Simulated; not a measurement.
# Gd (P6_3/mmc): equation of state

The task here is to estimate one member of a computed series from the others.

Method: DFT PBE, scalar-relativistic, plane waves, PAW.

**The starting structure**

It takes space group P6_3/mmc (No. 194, hexagonal). Conventional cell: a = 3.616 Å, b = 3.616 Å, c = 5.801 Å, α = 90.00°, β = 90.00°, γ = 120.00°. Around Gd (site symmetry -6m2) lie 12 Gd at 3.57 to 3.62 Å.

As a file:

```cif
data_structure
_symmetry_space_group_name_H-M 'P 1'
_symmetry_Int_Tables_number 1
_cell_length_a 3.6161
_cell_length_b 3.6161
_cell_length_c 5.8015
_cell_angle_alpha 90.000
_cell_angle_beta 90.000
_cell_angle_gamma 120.000
_cell_volume 65.70
loop_
_atom_site_label
_atom_site_type_symbol
_atom_site_fract_x
_atom_site_fract_y
_atom_site_fract_z
_atom_site_occupancy
Gd1 Gd 0.33333 0.66667 0.25000 1
Gd2 Gd 0.66667 0.33333 0.75000 1
```

This cell comes from an earlier session at PBE: 32.848 Å³/atom at 0.00 GPa, on a 14×14×8 mesh. The large moments point both ways and cancel.

Volume factors to run: 0.980, 1.020, 0.960, 1.040.

Set-up of the first run:

The input, input.yaml:

```yaml
crystal:
  lattice:
    - [3.5917950689, 0.0, 0.0]
    - [-1.7958975344, 3.1105857749, 0.0]
    - [0.0, 0.0, 5.7625190737]
  atoms:
    - { symbol: Gd, position: [0.3333333333, 0.6666666667, 0.25], spin: 7.98 }
    - { symbol: Gd, position: [0.6666666667, 0.3333333333, 0.75], spin: -7.98 }
basis:
  ecutwfc: 420
  ecutrho_ratio: 4
kpoints:
  mp_grid: { grid: [14, 14, 8] }
hamiltonian:
  xc: pbe
scf:
  occupations: { method: gaussian, width: 0.05 }
output:
  forces: true
  stress: true
  eigenvalues: true
  populations: true
magnetization:
  spin_polarized: true
relax:
  f_tol: 0.01
  max_steps: 40
  cell: { stress_tol: 0.1, fix: [volume] }
```

Run with:

```console
dft run input.yaml --threads 2 --pin off --max-ram 5120MiB --backend cpu --events-out ev --progress --plain --runs-dir out
```

Steps of the session up to this table: Scaling the volume by 0.980; Volume × 1.020; Scaling the volume by 0.960; Scaling the volume by 1.040.

One of the session's tables, all rows but one given; the rest of the session is left out.

| volume (Å³/atom) | energy (meV/atom) | pressure (GPa) |
| --- | --- | --- |
| 31.534 | 5.85 | 1.50 |
| 32.191 | ? | ? |
| 32.848 | 0.00 | 0.00 |
| 33.505 | 1.43 | -0.65 |
| 34.162 | 5.40 | -1.25 |

Estimate the missing values for volume (Å³/atom) = 32.191.

Worked estimate for «energy (meV/atom)». A straight line through the neighbours (31.534, 5.85) and (32.848, 0.00) gives 5.85 + (0.00 − 5.85) × (32.191 − 31.534) / (32.848 − 31.534) = 2.92; a parabola fitted to 3 rows on both sides gives 1.47.

**Answer.** energy (meV/atom): 1.38; pressure (GPa): 0.72. In «energy (meV/atom)» the line misses by +1.54 and the parabola by +0.09.

volume (Å³/atom), energy (meV/atom) and a bar:
```
    31.53        5.8 ##############################
    32.19        1.4 #######
    32.85        0.0 
    33.51        1.4 #######
    34.16        5.4 ############################
```

Caveats from the session: Warnings in the runs' records: given moment on shells.

Time and hardware: 5 of the runs behind this (inputs of 2 atoms) took 59 s to 2 min of wall time each (median 67 s), on 2 threads of Arm Neoverse V2. The hosts were shared with other jobs. The program was a development build.
